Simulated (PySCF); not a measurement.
# RbF (SMILES [F][Rb]) at MP2/def2-SVPD (core potential)

What is the vertical singlet–triplet gap of RbF at MP2/def2-SVPD (core potential)? 

Program for the calculation: PySCF 2.14.0.

**Experimental background.**

Rubidium fluoride, RbF, as a free gas-phase molecule

The free RbF molecule is a strongly ionic diatomic, close to Rb⁺F⁻, with a compiled equilibrium bond length Re of 227.0 pm [1]. As an equilibrium distance, this compares directly with the minimum of a calculated potential curve.

The charge separation shows in the electric dipole moment, given in reference works as 28.53 × 10⁻³⁰ C m [1] and 8.55 D [2], which are the same within rounding.

The stretching frequency is 373.3 cm⁻¹ [1]. The source calls it the fundamental, but it is probably the harmonic constant ωe, which compares directly with the harmonic frequency of a static calculation. The true fundamental would then lie roughly 4 cm⁻¹ lower, because of anharmonicity.

For breaking the bond, the compiled energies differ. One is 485 kJ/mol, given as De for dissociation to neutral atoms [1]; the others are 119.5 kcal/mol [4] and 120 kcal/mol [3], some 15 to 17 kJ/mol higher. The zero-point energy of the molecule, about 2 kJ/mol, cannot explain that gap, since it would make De the higher value, not the lower.

The enthalpy of formation of the gas from the elements is −77.7 kcal/mol at 298.15 K, an old compiled value [5]. Combined with the well-known formation enthalpies of the gaseous atoms, it implies a bond energy closer to the lower of the dissociation energies above.

Sources

[1] a printed reference work, on ionic bonding in gas-phase alkali halide molecules
[2] a printed reference work, on bond lengths and dipole moments of small molecules
[3] a printed reference work, on flame atomization and dissociation of metal compounds
[4] a printed reference work, on bond lengths and energies of heteronuclear diatomics
[5] a printed reference work, on thermodynamic tables of gaseous halides and elements

The runs below aren't set against these values.

## 1. The structure to begin with

The species is RbF (2 atoms), meant as a singlet with charge 0. As SMILES, `[F][Rb]`. The coordinates come from a PBE0-D4/def2-TZVP relaxation.

Bond lengths: F1–Rb2 2.340 Å.

## 2. A single-point energy at MP2/def2-SVPD (core potential)

Contents of job.py:

```python
from pyscf import gto, scf, mp

mol = gto.M(
    atom='''
F        0.000000       0.000000      -0.070970
Rb       0.000000       0.000000       2.268560
''',
    max_memory=1860,
    verbose=3,
    ecp={'Rb': 'def2-svp'},
    charge=0,
    basis='def2-svpd',
)

mf = scf.RHF(mol)
mf.conv_tol = 1e-10
mf.kernel()
if not mf.converged:
    mf = mf.newton().run(mf.mo_coeff, mf.mo_occ)

pt = mp.MP2(mf, frozen=1).run()
e_final = pt.e_tot
print(f'total energy: {e_final:.8f} hartree')
```

Command:

```sh
$ OMP_NUM_THREADS=1 python job.py
```

The log of the run:

```text
converged SCF energy = -123.206308537515
E(RMP2) = -123.479681202369  E_corr = -0.273372664854815
E(SCS-RMP2) = -123.467625526926  E_corr = -0.261316989411528
total energy: -123.47968120 hartree
```

Wall time 0.87 s (1 thread of Arm Neoverse V1, shared host); peak memory 0.12 GiB.

## 3. The triplet at the same level

Contents of run.py:

```python
from pyscf import gto, mp

system = gto.M(
    atom='''
F      0.000000     0.000000    -0.070970
Rb     0.000000     0.000000     2.268560
''',
    verbose=3,
    ecp={'Rb': 'def2-svp'},
    basis='def2-svpd',
    spin=2,
    max_memory=1860,
)

hf = system.UHF()
hf.conv_tol = 1e-10
hf.kernel()
if not hf.converged:
    hf = hf.newton().run(hf.mo_coeff, hf.mo_occ)

pt = mp.MP2(hf, frozen=1).run()
e_final = pt.e_tot
print('E = %.10f Eh' % e_final)
```

Command:

```sh
$ OMP_NUM_THREADS=1 python run.py
```

The log of the run:

```text
WARN: HOMO -0.142242130974232 >= LUMO -0.734813071490696

converged SCF energy = -123.065266912621  <S^2> = 2.0040141  2S+1 = 3.0026749
E(UMP2) = -123.270603322524  E_corr = -0.205336409903899
E(SCS-UMP2) = -123.263225815342  E_corr = -0.197958902721616
E = -123.2706033225 Eh
```

Run time: 1 s. Hardware: 1 thread of Arm Neoverse V1, shared host; peak memory 0.13 GiB.

## 4. Results

Level: MP2/def2-SVPD (core potential), 1 core orbital frozen.

| quantity | value |
| --- | --- |
| singlet: total energy | -123.47968 Eh |
| singlet: dipole moment (Hartree–Fock density) | 9.46 D |
| singlet: HOMO energy (Hartree–Fock orbitals) | -11.11 eV |
| singlet: LUMO energy (Hartree–Fock orbitals) | -0.16 eV |
| singlet: HOMO–LUMO gap (Hartree–Fock orbitals) | 10.95 eV |
| singlet: correlation energy (1 core orbital frozen) | -273.4 mEh |
| triplet: total energy | -123.27060 Eh |
| triplet: dipole moment (Hartree–Fock density) | 2.60 D |
| triplet: HOMO energy (Hartree–Fock orbitals) (highest over α and β) | -3.63 eV |
| triplet: LUMO energy (Hartree–Fock orbitals) (lowest over α and β) | -0.76 eV |
| triplet: correlation energy (1 core orbital frozen) | -205.3 mEh |
| triplet: ⟨S²⟩ of the reference determinant | 2.004 |
| vertical energy of the triplet above the singlet | 5.689 eV |

In words: At this shape the triplet lies 5.69 eV (131 kcal/mol) above the singlet.
